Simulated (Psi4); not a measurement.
# MP2/def2-TZVP (density fitting, core potential, density fitting for correlation, sweep point 7) run of FI (iodine monofluoride)

We compute a single-point energy of FI (iodine monofluoride). 

The results are computed with Psi4 1.11.

**Experimental background.**

Q: How long is the bond?
A: Microwave spectroscopy gives an equilibrium distance rₑ of 1.9097813 ± 0.0000038 Å, a compiled value [4] that compares directly with the minimum of a calculated potential curve. An older compiled length, 1.906 Å [5], is about 0.004 Å shorter and is best set aside.

Q: How strong is the bond?
A: Reference works give a dissociation energy of 66.2 kcal/mol [6] and an experimental bond energy of 67.0 kcal/mol [7]. The calculated well depth should lie higher than a dissociation energy from the ground vibrational level by the zero-point energy, roughly 0.9 kcal/mol. Leaving out spin-orbit coupling raises the calculated bond energy by a further 7 kcal/mol or so, mainly because the free iodine atom is then not stabilised.

Q: What is the enthalpy of formation?
A: For the gas formed from the elements, compiled values are −94.8 ± 3.8 kJ/mol at 298 K [2] and a standard value of −22.86 kcal/mol [1]; these agree within the stated uncertainty. At 0 K they are −92.9 ± 3.8 kJ/mol [2] and −22.192 ± 0.9 kcal/mol [3], which are nearly identical once converted.

Q: How much energy removes an electron?
A: The compiled first ionization energy is 10.62 eV, from experimental work of 1984 [2]. Spin-orbit splitting of the cation's ²Π ground state lowers the first threshold by roughly 0.3 eV relative to a calculation without it.

Sources

[1] a printed reference work, on standard formation enthalpies of inorganic substances
[2] a printed reference work, on gas-phase ionization energies and ion formation enthalpies
[3] a printed reference work, on enthalpies of formation of small gas molecules
[4] a printed reference work, on nuclear moments and diatomic microwave bond lengths
[5] a printed reference work, on bond force constants and lengths of diatomic molecules
[6] a printed reference work, on thermodynamic properties of gaseous interhalogen compounds
[7] a printed reference work, on polar covalence and bond energies of gaseous halides

This is context; the session makes no direct comparison.

### Step 1. The system as given

The species is FI (2 atoms), typed as a singlet with charge 0. SMILES: `FI`. Geometry: the measured bond length.

Bond lengths: F1–I2 1.910 Å.

### Step 2. A single-point energy at MP2/def2-TZVP (density fitting, core potential, density fitting for correlation, sweep point 7)

calc.in reads:

```
memory 1.6 GB

molecule molecule1 {
  F      0.000000     0.000000     0.000000
  I      0.000000     0.000000     1.909759
  units angstrom
  symmetry c1
}

set globals {
  basis def2-TZVP
  scf_type df
  num_frozen_docc 5
  guess sapgau
}

energy('mp2')
print_variables()
```

Started as:

```bash
psi4 -n 1 calc.in calc.out
```

calc.out:

```text
Psi4 1.11 release

   => Loading Basis Set <=

    Name: DEF2-TZVP
    Role: ORBITAL
    Keyword: BASIS

    !!!  WARNING: ECP capability is in beta. Please check occupations closely.  !!!

         ---------------------------------------------------------
                                   SCF
                              RHF Reference
                        1 Threads,   1525 MiB Core
         ---------------------------------------------------------

  ==> Geometry <==

    Molecular point group: c1
    Full point group: C_inf_v

    Geometry (in Angstrom), charge = 0, multiplicity = 1:

       Center              X                  Y                   Z               Mass
    ------------   -----------------  -----------------  -----------------  -----------------
         F            0.000000000000     0.000000000000    -1.661084178410    18.998403162730
         I            0.000000000000     0.000000000000     0.248674821590   126.904471900000

  Running in c1 symmetry.

  Rotational constants: A = ************  B =      0.27971  C =      0.27971 [cm^-1]
  Rotational constants: A = ************  B =   8385.51795  C =   8385.51795 [MHz]
  Nuclear repulsion =   62.345496159855777

  Charge       = 0
  Multiplicity = 1
  Electrons    = 34
  Nalpha       = 17
  Nbeta        = 17

  ==> Algorithm <==

[... 82 lines left out ...]
   @DF-RHF iter   1:  -166.26355226620927   -1.66264e+02   8.77938e-02 DIIS/ADIIS
[... 3 lines left out ...]
   @DF-RHF iter   5:  -395.50991055361209   -3.05921e+01   1.65680e-02 DIIS/ADIIS
[... 3 lines left out ...]
   @DF-RHF iter   9:  -396.09796903644997   -2.63158e-03   3.58377e-04 DIIS/ADIIS
[... 3 lines left out ...]
   @DF-RHF iter  13:  -396.09889388194915   -1.18956e-07   1.14836e-06 DIIS
[... 3 lines left out ...]
  Energy and wave function converged.
[... 35 lines left out ...]
    One-Electron Energy =                -780.8418716726954472
[... 17 lines left out ...]
 Dipole Y            :         -0.0000000            0.0000000           -0.0000000
[... 46 lines left out ...]
	 Same-Spin Energy          =      -0.2452835995693848 [Eh]
[... 8 lines left out ...]
	 SCS Same-Spin Energy      =      -0.0817611998564616 [Eh]
[... 13 lines left out ...]
  "CUSTOM SCS-MP2 TOTAL ENERGY"          =>    -396.781107585807
[... 19 lines left out ...]
  "SCS-MP2 TOTAL ENERGY"                 =>    -396.781107585807
[... 2 lines left out ...]
  Array Variable Map:
  ----------------------------------------------------------------------------
  "CURRENT DIPOLE"                       =>       0.000000000001 ... 0.932696059851 1 by 3
  "SCF DIPOLE"                           =>       0.000000000001 ... 0.932696059851 1 by 3
  "SCF TOTAL ENERGIES"                   =>    -166.263552266209 ... -396.098893886396 1 by 16

    Psi4 run time: 0:00:01.81
```

Wall time 3.3 s (1 thread of Intel Xeon Platinum 8375C at 2.90GHz (Ice Lake), shared host); peak memory 0.28 GiB.

### Step 3. Results

At MP2/def2-TZVP (density fitting, core potential, density fitting for correlation, sweep point 7), 5 core orbitals frozen:

| quantity | value |
| --- | --- |
| total energy | -396.84455 Eh |
| HOMO energy (Hartree–Fock orbitals) | -10.97 eV |
| LUMO energy (Hartree–Fock orbitals) | 0.13 eV |
| HOMO–LUMO gap (Hartree–Fock orbitals) | 11.10 eV |
| correlation energy (5 core orbitals frozen) | -745.7 mEh |
